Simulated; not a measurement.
# CCSD/def2-SVP (core potential) run of RuO4 (ruthenium tetroxide)

What is the vertical ionisation energy of RuO4 (ruthenium tetroxide) at CCSD/def2-SVP (core potential)? 

The calculation is run with an electronic-structure code.

4 further runs of the same task are left out: 3 that didn't finish, 1 set aside as unsound or not needed. Runs told in other sessions of the task aren't counted.

**Experimental background.**

The values below are for the free molecule and come from reference works.

Gas electron diffraction gives a Ru–O bond length of 1.706 Å in the tetrahedral molecule [3]. With all four bonds equivalent, this one length fixes the structure, and it can test a computed geometry to about a hundredth of an ångström.

The formation enthalpy of the gas from the elements at 298 K is −184.1 kJ/mol [1]. The matching calculation is for solid ruthenium and two O₂ molecules forming RuO₄, so any error in the computed energy of O₂ counts twice.

Photoelectron spectroscopy of the vapour places the first three bands at 12.15, 12.92 and 13.93 eV in one compilation [4], and at 12.1, 12.9 and 13.8 eV in another, which assigns all three to oxygen 2p π orbitals [2]; the assignment of the second and third is disputed. The first two agree within rounding; the third differs by about 0.1 eV. A further band, labelled 2t₂, lies at 16.10 eV [4]. The order and spacing of the bands can be compared with computed ionisation energies, but differences of 0.1 eV carry little weight.

In the electronic spectrum of the gas, two charge-transfer bands, assigned to excitation from oxygen 2p π orbitals into the empty e π* level, have maxima at 3.16 and 4.15 eV [2]. Their counterparts are computed excitation energies of dipole-allowed singlet states. The difference between ionisation energy and electron affinity is much larger, because it omits the attraction between the excited electron and the hole.

Sources

[1] a printed reference work, on thermochemical data of elements and inorganic compounds
[2] a printed reference work, on electronic spectra of transition-metal halide and oxide molecules
[3] a printed reference work, on gas-phase molecular structures of inorganic molecules
[4] a printed reference work, on photoelectron spectra of gaseous metal halides and oxides

This is context; the session makes no direct comparison.

## 1. The structure to begin with

The species is RuO4 (5 atoms), meant as a singlet with charge 0. SMILES: `[O]=[Ru](=[O])(=[O])=[O]`. The shape is that of a PBE0-D4/def2-TZVP optimisation.

Bond lengths: O1–Ru2 1.663 Å, Ru2–O3 1.663 Å, Ru2–O4 1.663 Å, Ru2–O5 1.663 Å. Angles: O1–Ru2–O3 109.5°, O1–Ru2–O4 109.5°, O1–Ru2–O5 109.5°, O3–Ru2–O4 109.5°, O3–Ru2–O5 109.5°, O4–Ru2–O5 109.5°.

## 2. A single-point energy at CCSD/def2-SVP (core potential)

The input, molecule.yaml:

```yaml
crystal:
  periodic: [false, false, false]
  atoms:
    - symbol: O
      position_ang: [-0.839900, -0.286700, 1.406400]
    - symbol: Ru
      position_ang: [0.000000, 0.000000, 0.000000]
    - symbol: O
      position_ang: [1.399200, -0.898800, -0.003100]
    - symbol: O
      position_ang: [-0.938400, -0.430700, -1.303700]
    - symbol: O
      position_ang: [0.379100, 1.616200, -0.099600]
basis:
  gaussian: {orbitals: def2-SVP}
accuracy: high
scf: {omitted_lower_state_checks: [cluster_reference, increment]}
correlation: {method: ccsd, frozen_orbitals: {O: 1, Ru: 0}}
```

Run with:

```sh
dft run molecule.yaml --threads 1 --pin off --max-ram 3480MiB --events-out events.jsonl --progress --plain --runs-dir runs
```

Standard output:

```text
Warning: RAYON_NUM_THREADS=1 ignored (pool sized by the plan → 1); use --threads N
Functional definition: HF
  name "HF"
  exchange = exact_x
  correlation = 0
these checks for a lower state are left out or cut short: cluster_reference, increment
1901 factors; integrals over basis functions are off by at most 2.8e-9 eV
mean field evaluation 1: about -10672.8180 eV, gradient 1.0e2 eV
mean field evaluation 2: about -10673.3805 eV, gradient 1.0e2 eV
mean field evaluation 4: about -10691.6008 eV, gradient 5.2e0 eV
mean field evaluation 8: about -10691.7100 eV, gradient 8.6e-1 eV
mean field evaluation 16: about -10691.7154 eV, gradient 2.0e-8 eV
mean field evaluation 32: about -10678.7537 eV, gradient 5.7e1 eV
mean field evaluation 64: about -10690.7180 eV, gradient 5.0e0 eV
mean field -10691.71537170 eV, -392.9132928051 hartree, gradient 3.3e-8 eV, S^2 0.000000; 0 other end points of the search recorded, 0 dependent functions left out; unrestricted orbitals would lower it
4 core orbitals not correlated: weight in the atoms' cores, before any rotation towards them, 1.000 or more for the frozen orbitals, at most 0.000 for the correlated occupied ones
reference -10691.71537170 eV, -392.9132928051 hartree; 20, 20 occupied and 63, 63 virtual orbitals, 1901 factors
second order -43.02385250 eV of doubles, -0.00000000 eV of singles
cycle   1  -28.81020546 eV  change     1.4e1 eV  update   5.9e-1
cycle   2  -34.94105497 eV  change    -6.1e0 eV  update   5.6e-1
cycle   3  -35.67130227 eV  change   -7.3e-1 eV  update   5.0e-2
cycle   4  -35.72271875 eV  change   -5.1e-2 eV  update   2.3e-2
cycle   5  -35.73431844 eV  change   -1.2e-2 eV  update   6.6e-3
cycle   6  -35.73840660 eV  change   -4.1e-3 eV  update   3.1e-3
cycle   7  -35.73150659 eV  change    6.9e-3 eV  update   1.5e-3
cycle   8  -35.72807341 eV  change    3.4e-3 eV  update   4.7e-4
cycle   9  -35.72875655 eV  change   -6.8e-4 eV  update   2.9e-4
cycle  10  -35.72920849 eV  change   -4.5e-4 eV  update   9.0e-5
cycle  11  -35.72920497 eV  change    3.5e-6 eV  update   6.0e-5
cycle  12  -35.72917541 eV  change    3.0e-5 eV  update   3.2e-5
cycle  13  -35.72924747 eV  change   -7.2e-5 eV  update   9.3e-6
cycle  14  -35.72924487 eV  change    2.6e-6 eV  update   2.5e-6
cycle  15  -35.72923963 eV  change    5.2e-6 eV  update   7.0e-7
cycle  16  -35.72924141 eV  change   -1.8e-6 eV  update   3.4e-7
cycle  17  -35.72924127 eV  change    1.4e-7 eV  update   1.6e-7
cycle  18  -35.72923805 eV  change    3.2e-6 eV  update   3.9e-7
cycle  19  -35.72923939 eV  change   -1.3e-6 eV  update   1.6e-7
cycle  20  -35.72923909 eV  change    3.0e-7 eV  update   7.4e-8
cycle  21  -35.72923900 eV  change    9.8e-8 eV  update   3.4e-8
cycle  22  -35.72923901 eV  change   -1.7e-8 eV  update   1.5e-8
cycle  23  -35.72923903 eV  change   -1.5e-8 eV  update   7.3e-9
cycle  24  -35.72923902 eV  change    5.0e-9 eV  update   5.8e-9
cycle  25  -35.72923902 eV  change    1.5e-9 eV  update   2.5e-9
Total energy: -10727.44461072 eV, -394.2263181210 hartree
Checks for a lower state left out: cluster_reference, increment
```

Wall time 38 s (1 thread of Arm Neoverse V2, shared host); peak memory 0.6 GiB.

## 3. The doublet cation

The input, in.yaml:

```yaml
basis:
  gaussian: {orbitals: def2-SVP}
crystal:
  periodic: [false, false, false]
  atoms:
    - {symbol: O, position_ang: [-0.839900, -0.286700, 1.406400]}
    - {symbol: Ru, position_ang: [0.000000, 0.000000, 0.000000]}
    - {symbol: O, position_ang: [1.399200, -0.898800, -0.003100]}
    - {symbol: O, position_ang: [-0.938400, -0.430700, -1.303700]}
    - {symbol: O, position_ang: [0.379100, 1.616200, -0.099600]}
total_charge: 1
magnetization: {spin_polarized: true, initial_magnetization: 1}
correlation: {method: ccsd, frozen_orbitals: {O: 1, Ru: 0}}
accuracy: high
scf: {omitted_lower_state_checks: [cluster_reference, increment]}
```

Run with:

```sh
dft run in.yaml --threads 1 --pin off --max-ram 3480MiB --events-out events.jsonl --progress --plain --runs-dir runs
```

Standard output:

```text
Warning: RAYON_NUM_THREADS=1 ignored (pool sized by the plan → 1); use --threads N
[... 42 lines left out ...]
4 core orbitals not correlated: weight in the atoms' cores, before any rotation towards them, 1.000 or more for the frozen orbitals, at most 0.000 for the correlated occupied ones
[... 52 lines left out ...]
Total energy: -10715.48616109 eV, -393.7868532028 hartree
Checks for a lower state left out: cluster_reference, increment
```

It took 5.8 min on 1 thread of Arm Neoverse V2, shared host; peak memory 1.4 GiB.

## 4. What came out

At CCSD/def2-SVP (core potential), 4 core orbitals frozen:

```
                                                   quantity          value
                                 singlet RuO4: total energy  -394.22632 Eh
  singlet RuO4: correlation energy (4 core orbitals frozen)    -1313.0 mEh
                                singlet RuO4: T1 diagnostic          0.027
                               doublet cation: total energy  -393.78685 Eh
doublet cation: correlation energy (4 core orbitals frozen)    -1165.3 mEh
          doublet cation: ⟨S²⟩ of the reference determinant          2.702
                              doublet cation: T1 diagnostic          0.128
         vertical ionisation energy (to the doublet cation)      11.958 eV
```

The vertical ionisation energy comes to 11.96 eV (276 kcal/mol). The restricted solution (singlet RuO4) is unstable to spin breaking: an unrestricted one lies lower. ⟨S²⟩ (doublet cation) is 2.70 where a pure doublet has 0.75: the reference is spin-contaminated. The T1 diagnostic (doublet cation) of 0.128 is above the customary mark for such species, so a single reference may not serve.
